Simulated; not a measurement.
# Ga2Pt: elastic constants

Program: an electronic-structure code. Level of theory: DFT PBEsol, scalar-relativistic, plane waves, PAW. These are calculated values, not measurements.

### 1 The starting structure

Symmetry: Fm-3m, No. 225, cubic system. The conventional cell has a = 5.911 Å, b = 5.911 Å, c = 5.911 Å, α = 90.00°, β = 90.00°, γ = 90.00°. Ga (site symmetry -43m) has 4 Pt at 2.56 Å as nearest neighbours. Pt (site symmetry m-3m) has 8 Ga at 2.56 Å as nearest neighbours.

As a file:

```xyz
3
Lattice="0.0000 2.9555 2.9555 2.9555 0.0000 2.9555 2.9555 2.9555 0.0000" Properties=species:S:1:pos:R:3 pbc="T T T"
Ga    1.4777    1.4777    1.4777
Ga    4.4332    4.4332    4.4332
Pt    0.0000    0.0000    0.0000
```

Source of the structure: the Crystallography Open Database.

(A quick probe on a coarse mesh, which set the mesh and smearing, is not shown.)

### 3 Full relaxation

File input.yaml:

```yaml
crystal:
  lattice:
    - [0.0, 2.9555, 2.9555]
    - [2.9555, 0.0, 2.9555]
    - [2.9555, 2.9555, 0.0]
  atoms:
    - { symbol: Ga, position: [0.25, 0.25, 0.25] }
    - { symbol: Ga, position: [0.75, 0.75, 0.75] }
    - { symbol: Pt, position: [0.0, 0.0, 0.0] }
basis:
  ecutwfc: 420
kpoints:
  mp_grid: { grid: [12, 12, 12] }
hamiltonian:
  xc: pbesol
scf:
  occupations: { method: gaussian, width: 0.1 }
output:
  forces: true
  stress: true
  eigenvalues: true
  write_density: true
  write_potential: true
  elf: true
  volumetric_format: npy
relax:
  adjacent_minimum: "off"
  f_tol: 0.005
  max_steps: 80
  cell: { stress_tol: 0.05 }
```

Command:

```
$ dft run input.yaml --threads 1 --pin off --max-ram 2560MiB --backend cpu --events-out ev --progress --plain --runs-dir out
```

Q: Estimate wall time and peak memory on 1 thread of an x86-64 CPU, shared host.

About 13 s, with a peak of 0.55 GiB.
